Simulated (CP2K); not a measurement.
**GFN1-xTB run of BrF (bromine fluoride)**

Aim: the vertical ionisation energy of BrF (bromine fluoride) at GFN1-xTB, from 2 runs. 

The calculation is run with CP2K 2026.2.

7 further runs of the same task are left out: 6 that didn't finish, 1 set aside as unsound or not needed.

**What is known from experiment.**

All values here are compiled ones for gaseous BrF, better suited to checking a calculation broadly than to fine tests.

The bond length is given as 1.76 Å, mainly from molecular spectroscopy [4], and as 1.7556 Å [5]. The second is an older value, slightly below the usual equilibrium length of 1.76 Å, so its last two digits should carry little weight.

The bond dissociation energy is 59.4 kcal/mol at 298 K [9]. The same figure recurs elsewhere [10][11] and counts once; it is old, and some later compilations give more. A static calculation without spin-orbit coupling should come out roughly 4 kcal/mol higher, mostly because of the splitting in atomic bromine. Zero-point energy, about 1 kcal/mol, is nearly cancelled by the thermal correction to 298 K.

The formation enthalpy is −58.6 kJ/mol at 298.15 K [1], −12.1 ± 0.4 kcal/mol (about −51 kJ/mol) at 0 K [3], and −93.8 kJ/mol in another compilation [2]. The first two agree once the heat content of the elements, chiefly condensed bromine, is allowed for. Combined with the enthalpies of the gaseous atoms, −58.6 kJ/mol also reproduces the dissociation energy above, whereas −93.8 kJ/mol would require a bond stronger by some 35 kJ/mol and is doubtful.

The dipole moment is listed as 1.42 D [6] and 1.29 D [7]. The lower figure is an old microwave value, and later measurements support the higher.

The ⁷⁹Br quadrupole coupling is 1089.0 MHz in magnitude [8], an old value that tests the size of the computed field gradient but not its sign.

Sources

[1] a printed reference work, on standard electrode potentials and thermochemical data tables
[2] a printed reference work, on standard thermodynamic properties of inorganic substances
[3] a printed reference work, on enthalpies of formation of small gas molecules
[4] a printed reference work, on bond energies and bond lengths of simple molecules
[5] a printed reference work, on bond force constants and lengths of diatomic molecules
[6] a printed reference work, on molecular shape, bond polarity and dipole moments
[7] a printed reference work, on preparation and properties of halogen fluorides
[8] a printed reference work, on nuclear quadrupole coupling in diatomic halides
[9] a printed reference work, on bond dissociation energies of gaseous molecules
[10] a printed reference work, on lone pairs, electronegativity and diatomic bond energies
[11] a printed reference work, on thermodynamic properties of gaseous interhalogen compounds

The runs below aren't set against these values.

## Step 1: The structure to begin with

BrF has 2 atoms, charge 0, and is taken as a singlet. SMILES: `FBr`. The coordinates come from a PBE0-D4/def2-TZVP relaxation.

Bond lengths: F1–Br2 1.754 Å.

## Step 2: A single-point energy at GFN1-xTB

Input file mol.inp:

```
&GLOBAL
  PROJECT mol
  RUN_TYPE ENERGY
  PRINT_LEVEL MEDIUM
&END GLOBAL
&FORCE_EVAL
  METHOD QS
  &DFT
    &QS
      METHOD XTB
      EPS_DEFAULT 1.0E-10
      &XTB
        GFN_TYPE 1
        CHECK_ATOMIC_CHARGES F
      &END XTB
    &END QS
    &POISSON
      PERIODIC NONE
      POISSON_SOLVER ANALYTIC
    &END POISSON
    &SCF
      SCF_GUESS ATOMIC
      EPS_SCF 1.0E-07
      MAX_SCF 30
      &OT
        MINIMIZER DIIS
        PRECONDITIONER FULL_SINGLE_INVERSE
      &END OT
      &OUTER_SCF
        EPS_SCF 1.0E-07
        MAX_SCF 10
      &END OUTER_SCF
    &END SCF
    &PRINT
      &MOMENTS
        PERIODIC F
        REFERENCE COM
        MAX_MOMENT 1
      &END MOMENTS
      &MO_CUBES
        NLUMO 1
        NHOMO -1
        WRITE_CUBE F
      &END MO_CUBES
      &HIRSHFELD OFF
      &END HIRSHFELD
    &END PRINT
  &END DFT
  &SUBSYS
    &CELL
      ABC 16 16 17.8
      PERIODIC NONE
    &END CELL
    &COORD
      F      0.000000     0.000000     0.023210
      Br     0.000000     0.000000     1.776730
    &END COORD
    &TOPOLOGY
      &CENTER_COORDINATES
      &END CENTER_COORDINATES
    &END TOPOLOGY
  &END SUBSYS
&END FORCE_EVAL
```

Run with:

```bash
OMP_NUM_THREADS=1 cp2k.psmp -i mol.inp > mol.out 2>&1
```

Output (excerpt; [...] marks lines left out):

```text
CP2K| version string:                                       CP2K version 2026.2
[...]
 GLOBAL| Method name                                                        CP2K
[...]
 GLOBAL| Run type                                                         ENERGY
[...]
                             - Atoms:                                          2
[...]
                             - Spherical basis functions:                     13
[...]
 Number of electrons:                                                         14
[...]
     1 OT DIIS     0.80E-01    0.0     0.19433709        -8.8991363029 -8.90E+00
[...]
    13 OT DIIS     0.80E-01    0.0     0.00000005        -8.9643124084 -1.94E-13
  *** SCF run converged in    13 steps ***
[...]
 TB_DIPOLE| Moment [Debye]         -0.00000000      -0.00000000       1.22765666
 TB_DIPOLE| Derivative [a.u.]       0.00000000       0.00000000       0.00000000
[...]
 ENERGY| Total FORCE_EVAL ( QS ) energy [hartree]             -8.964312408410631
[...]
```

It took 0.34 s on 1 thread of Arm Neoverse V2, shared host.

## Step 3: The doublet cation at the same level

Input file run.inp:

```
&GLOBAL
 PROJECT_NAME run
 RUN_TYPE ENERGY
 PRINT_LEVEL MEDIUM
&END GLOBAL

&FORCE_EVAL
 METHOD QUICKSTEP
 &DFT
  CHARGE 1
  MULTIPLICITY 2
  UKS T
  &QS
   METHOD XTB
   EPS_DEFAULT 1.0E-10
   &XTB
    GFN_TYPE 1
    CHECK_ATOMIC_CHARGES F
   &END XTB
  &END QS
  &POISSON
   PERIODIC NONE
   POISSON_SOLVER ANALYTIC
  &END POISSON
  &SCF
   SCF_GUESS ATOMIC
   EPS_SCF 1.0E-07
   MAX_SCF 30
   &OT ON
    MINIMIZER DIIS
    PRECONDITIONER FULL_SINGLE_INVERSE
   &END OT
   &OUTER_SCF
    EPS_SCF 1.0E-07
    MAX_SCF 10
   &END OUTER_SCF
  &END SCF
  &PRINT
   &MOMENTS
    PERIODIC F
    REFERENCE COM
    MAX_MOMENT 1
   &END MOMENTS
   &MO_CUBES
    NLUMO 1
    NHOMO -1
    WRITE_CUBE F
   &END MO_CUBES
   &HIRSHFELD OFF
   &END HIRSHFELD
  &END PRINT
 &END DFT
 &SUBSYS
  &CELL
   ABC [angstrom] 16 16 17.8
   PERIODIC NONE
  &END CELL
  &COORD
   F      0.000000     0.000000     0.023210
   Br     0.000000     0.000000     1.776730
  &END COORD
  &TOPOLOGY
   &CENTER_COORDINATES
   &END CENTER_COORDINATES
  &END TOPOLOGY
 &END SUBSYS
&END FORCE_EVAL
```

Run with:

```bash
OMP_NUM_THREADS=1 cp2k.psmp -i run.inp > run.out 2>&1
```

Output (excerpt; [...] marks lines left out):

```text
CP2K| version string:                                       CP2K version 2026.2
[...]
 GLOBAL| Method name                                                        CP2K
[...]
 GLOBAL| Run type                                                         ENERGY
[...]
                             - Atoms:                                          2
[...]
                             - Spherical basis functions:                     13
[...]
 Number of electrons:                                                          7
[...]
     1 OT DIIS     0.80E-01    0.0     0.14971330        -8.0266106601 -8.03E+00
[...]
    19 OT DIIS     0.80E-01    0.0     0.00000004        -8.2337079750 -4.98E-12
  *** SCF run converged in    19 steps ***
[...]
 TB_DIPOLE| Moment [Debye]         -0.00000000      -0.00000000      -0.25675060
 TB_DIPOLE| Derivative [a.u.]       0.00000000       0.00000000       0.00000000
[...]
 ENERGY| Total FORCE_EVAL ( QS ) energy [hartree]             -8.233707974963375
[...]
```

Wall time 0.48 s (1 thread of Arm Neoverse V2, shared host).

## Step 4: Outcome

At GFN1-xTB:

| quantity | value |
| --- | --- |
| singlet BrF: total energy | -8.96431 Eh |
| singlet BrF: dipole moment (from atomic charges alone) | 1.23 D |
| singlet BrF: HOMO energy | -13.55 eV |
| singlet BrF: dispersion energy | -0.42 kJ/mol |
| doublet cation: total energy | -8.23371 Eh |
| doublet cation: HOMO energy (highest over α and β) | -26.15 eV |
| doublet cation: dispersion energy | -0.42 kJ/mol |
| vertical ionisation energy (to the doublet cation) | 19.881 eV |

What this shows: Removing an electron at fixed nuclei costs 19.88 eV (458 kcal/mol). No empirical shift is applied, and without it xTB methods put this difference several eV too high. The dipole (singlet BrF) comes from point charges on the atoms alone, without atomic dipoles, so it is partial.
